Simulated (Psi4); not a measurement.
# PF3 (SMILES FP(F)F): PBE0/6-31G(d) (spherical functions, ints tolerance 1e-08, sweep point 4)

Aim: the vertical ionisation energy of PF3 at PBE0/6-31G* (spherical functions, ints tolerance 1e-08, sweep point 4), from 2 runs. 

Program for the calculation: Psi4 1.11.

4 further runs of the same task are left out: 4 set aside as unsound or not needed.

**Experimental background.**

These values describe the free PF₃ molecule in the gas phase, a pyramidal symmetric top, and all come from reference works. The rotational constant for the axes perpendicular to the symmetry axis (A = B) is 7819.9 MHz, compiled from rotational spectroscopy [5]. Another compilation gives 0.260847 cm⁻¹ [4], which on conversion agrees to about 0.1 MHz.

All four fundamentals appear in two compilations each. The symmetric stretch ν₁ (A₁) is put at 893.2 cm⁻¹ [2] and 892 cm⁻¹ [3], and the symmetric bend ν₂ (A₁) at 486.5 cm⁻¹ [2] and 487 cm⁻¹ [3]. The degenerate stretch ν₃ (E) is put at 858.4 cm⁻¹ [2] and 860 cm⁻¹ [1], and the degenerate bend ν₄ (E) at 345.6 cm⁻¹ [2] and 344 cm⁻¹ [1]. Within each pair the difference is below 2 cm⁻¹. Because these are observed fundamentals, harmonic wavenumbers calculated for the static molecule should lie higher, by roughly 10 cm⁻¹ for the stretches.

The dipole moment is given as 1.03 D [9] and 1.0 D [7]. For the geometry, one work gives a P–F length of 157 pm and an F–P–F angle of 97.7° [6]. Another gives a length of 1.56 Å, from gas electron diffraction or microwave work [8].

The first ionisation energy is 12.30 eV [13]. This matches the vertical energy usually reported for PF₃; the adiabatic energy is lower. The electron affinity is given as −1 eV [13], the negative sign meaning that the anion lies above the neutral molecule and a free electron.

The enthalpy of formation is less settled. The standard value for the gas is given as −958.4 kJ/mol [10], whereas other compilations have about −919 kJ/mol. A value of −944.8 kJ/mol, derived from the reaction of CaF₂ with PCl₃ [12], is 13.6 kJ/mol less negative than the first. An older value for the ideal gas, formed from the elements at 0 K, is −224.0 ± 0.9 kcal/mol [11]. Any comparison must use the same reference form of phosphorus, since red phosphorus lies below white by roughly 18 kJ/mol per mole of atoms.

Three geometric values are doubtful. A P–F length of 1.54 Å [7] is an old value and is short against the usual 1.57 Å. The accompanying F–P–F angle of 104° [7] is also old and is clearly too wide, the usual angle being about 97.8°. An angle of 96.9°, from gas electron diffraction or microwave work [8], is much closer but still slightly low, and later gas-phase work favours the larger angle.

Sources

[1] a printed reference work, on vibrational frequencies and rotational constants of small molecules
[2] a printed reference work, on vibrational frequencies of pyramidal inorganic molecules and ions
[3] a printed reference work, on rotational constants, vibrational frequencies and rotation barriers of molecules
[4] a printed reference work, on rotational constants and geometries of four-atomic molecules
[5] a printed reference work, on rotational energy levels of symmetric rotor molecules
[6] a printed reference work, on bonding and geometry of period 3 fluorides
[7] a printed reference work, on dipole moments and bond data of small molecules
[8] a printed reference work, on shapes of AB3 molecules and bond angles
[9] a printed reference work, on dielectric and dipole properties of inorganic substances
[10] a printed reference work, on standard thermodynamic properties of inorganic substances
[11] a printed reference work, on enthalpies of formation of small gas molecules
[12] a printed reference work, on thermochemistry and electrode potentials of phosphorus compounds
[13] a printed reference work, on absolute electronegativity and hardness of atoms and ligands

This is context; the session makes no direct comparison.

## (1) The molecule

PF3: 4 atoms, total charge 0, spin state singlet. As SMILES, `FP(F)F`. The coordinates come from a GFN2-xTB relaxation.

Bond lengths: P1–F2 1.597 Å, P1–F3 1.598 Å, P1–F4 1.598 Å. Angles: F2–P1–F3 94.0°, F2–P1–F4 93.9°, F3–P1–F4 94.0°.

## (2) The energy at PBE0/6-31G(d) (spherical functions, ints tolerance 1e-08, sweep point 4)

input.in reads:

```
memory 1.6 GB

molecule {
  P     -0.004630     0.005090     0.642290
  F      1.349610    -0.029560    -0.203150
  F     -0.648490     1.180250    -0.228190
  F     -0.696500    -1.155780    -0.210950
  symmetry c1
}

set {
  basis                6-31G*
  puream               true
  scf_type             direct
  dft_radial_points    99
  dft_spherical_points 590
  ints_tolerance       1e-08
  maxiter              60
}

energy_value = energy("pbe0")
print_variables()
```

Started as:

```bash
psi4 -n 1 input.in input.out
```

input.out:

```text
[...]
  Running in c1 symmetry.
[...]
  Nuclear repulsion =  189.190298219164447
[...]
  Multiplicity = 1
[...]
  Nalpha       = 21
  Nbeta        = 21
[...]
    Number of basis functions: 60
[...]
   @DF-RKS iter   1:  -640.45116946157759   -3.11698e-01   8.07780e-03 ADIIS/DIIS
[...]
   @RKS iter  12:  -640.52537579779801   -8.97751e-09   3.82113e-07 DIIS
[...]
    Orbital Energies [Eh]
    ---------------------
    Doubly Occupied:
       1A    -77.389409     2A    -24.803135     3A    -24.802833
       4A    -24.802695     5A     -6.763461     6A     -4.900787
       7A     -4.900780     8A     -4.893888     9A     -1.291676
      10A     -1.236618    11A     -1.236207    12A     -0.682944
      13A     -0.558937    14A     -0.558782    15A     -0.528770
      16A     -0.482957    17A     -0.482865    18A     -0.440806
      19A     -0.440592    20A     -0.428254    21A     -0.343662
[...]
  @RKS Final Energy:  -640.52537579779801
   => Energetics <=
    Nuclear Repulsion Energy =            189.1902982191644469
    One-Electron Energy =               -1266.2910108625437715
    Two-Electron Energy =                 477.6927523546955285
    DFT Exchange-Correlation Energy =     -41.1174155091142239
    Empirical Dispersion Energy =           0.0000000000000000
    VV10 Nonlocal Energy =                  0.0000000000000000
    Total Energy =                       -640.5253757977978921
[...]
 Multipole Moments:
 ------------------------------------------------------------------------------------
     Multipole            Electronic (a.u.)      Nuclear  (a.u.)        Total (a.u.)
 ------------------------------------------------------------------------------------
 L = 1.  Multiply by 2.5417464519 to convert [e a0] to [Debye]
 Dipole X            :          0.0001248           -0.0024701           -0.0023453
 Dipole Y            :          0.0026609            0.0027170            0.0053779
 Dipole Z            :          0.2645068            0.3428508            0.6073576
 Magnitude           :                                                    0.6073860
[...]
```

Run time: 7.5 s. Hardware: 1 thread of Intel Xeon Platinum 8488C (Sapphire Rapids), shared host; peak memory 0.57 GiB.

## (3) The doublet cation, same level

f3p.inp reads:

```
memory 1600 mb

molecule {
  1 2
  P     -0.004630     0.005090     0.642290
  F      1.349610    -0.029560    -0.203150
  F     -0.648490     1.180250    -0.228190
  F     -0.696500    -1.155780    -0.210950
  symmetry c1
}

set {
  reference            uks
  puream               true
  scf_type             direct
  dft_radial_points    99
  dft_spherical_points 590
  ints_tolerance       1e-08
  maxiter              150
}

energy("pbe0/6-31G*")
```

Started as:

```bash
psi4 -n 1 f3p.inp f3p.out
```

f3p.out:

```text
[...]
  Running in c1 symmetry.
[...]
  Nuclear repulsion =  189.190298219164447
[...]
  Multiplicity = 2
[...]
  Nalpha       = 21
  Nbeta        = 20
[...]
    Number of basis functions: 60
[...]
   @DF-UKS iter   1:  -639.96645792837478    1.73013e-01   8.20551e-03 ADIIS/DIIS
[...]
   @UKS iter  13:  -640.07587598909765   -1.79340e-08   4.61245e-07 DIIS
[...]
   @S^2 Observed:                7.547989193E-01
[...]
    Orbital Energies [Eh]
    ---------------------
    Alpha Occupied:
       1A    -77.774741     2A    -25.123623     3A    -25.123455
       4A    -25.123343     5A     -7.140277     6A     -5.278071
       7A     -5.276229     8A     -5.276222     9A     -1.600736
      10A     -1.544594    11A     -1.544262    12A     -1.001325
      13A     -0.864579    14A     -0.864460    15A     -0.840800
      16A     -0.782977    17A     -0.782875    18A     -0.737701
      19A     -0.737554    20A     -0.723896    21A     -0.702855
    Alpha Virtual:
      22A     -0.327624    23A     -0.327475    24A     -0.152594
      25A     -0.026599    26A      0.056829    27A      0.056968
[...]
  @UKS Final Energy:  -640.07587598909765
   => Energetics <=
    Nuclear Repulsion Energy =            189.1902982191644469
    One-Electron Energy =               -1252.8135915340458268
    Two-Electron Energy =                 464.3228587904333153
    DFT Exchange-Correlation Energy =     -40.7754414646497025
    Empirical Dispersion Energy =           0.0000000000000000
    VV10 Nonlocal Energy =                  0.0000000000000000
    Total Energy =                       -640.0758759890976535
[...]
 Multipole Moments:
 ------------------------------------------------------------------------------------
     Multipole            Electronic (a.u.)      Nuclear  (a.u.)        Total (a.u.)
 ------------------------------------------------------------------------------------
 L = 1.  Multiply by 2.5417464519 to convert [e a0] to [Debye]
 Dipole X            :         -0.0072562           -0.0024701           -0.0097263
 Dipole Y            :          0.0092052            0.0027170            0.0119222
 Dipole Z            :          1.1257061            0.3428508            1.4685569
 Magnitude           :                                                    1.4686375
[...]
```

Wall time 10 s (1 thread of Intel Xeon Platinum 8488C (Sapphire Rapids), shared host); peak memory 0.56 GiB.

## (4) Results

Level: PBE0/6-31G* (spherical functions, ints tolerance 1e-08, sweep point 4).

```
                                          quantity          value
                         singlet PF3: total energy  -640.52538 Eh
                        singlet PF3: dipole moment         1.54 D
                          singlet PF3: HOMO energy       -9.35 eV
                          singlet PF3: LUMO energy       -0.19 eV
                        singlet PF3: HOMO–LUMO gap        9.16 eV
                      doublet cation: total energy  -640.07588 Eh
doublet cation: HOMO energy (highest over α and β)      -19.13 eV
 doublet cation: LUMO energy (lowest over α and β)      -15.02 eV
                              doublet cation: ⟨S²⟩          0.755
vertical ionisation energy (to the doublet cation)      12.232 eV
```

In words: Removing an electron at fixed nuclei costs 12.23 eV (282 kcal/mol). −ε(HOMO) before ionisation, 9.35 eV, is 2.88 eV below this ionisation energy.
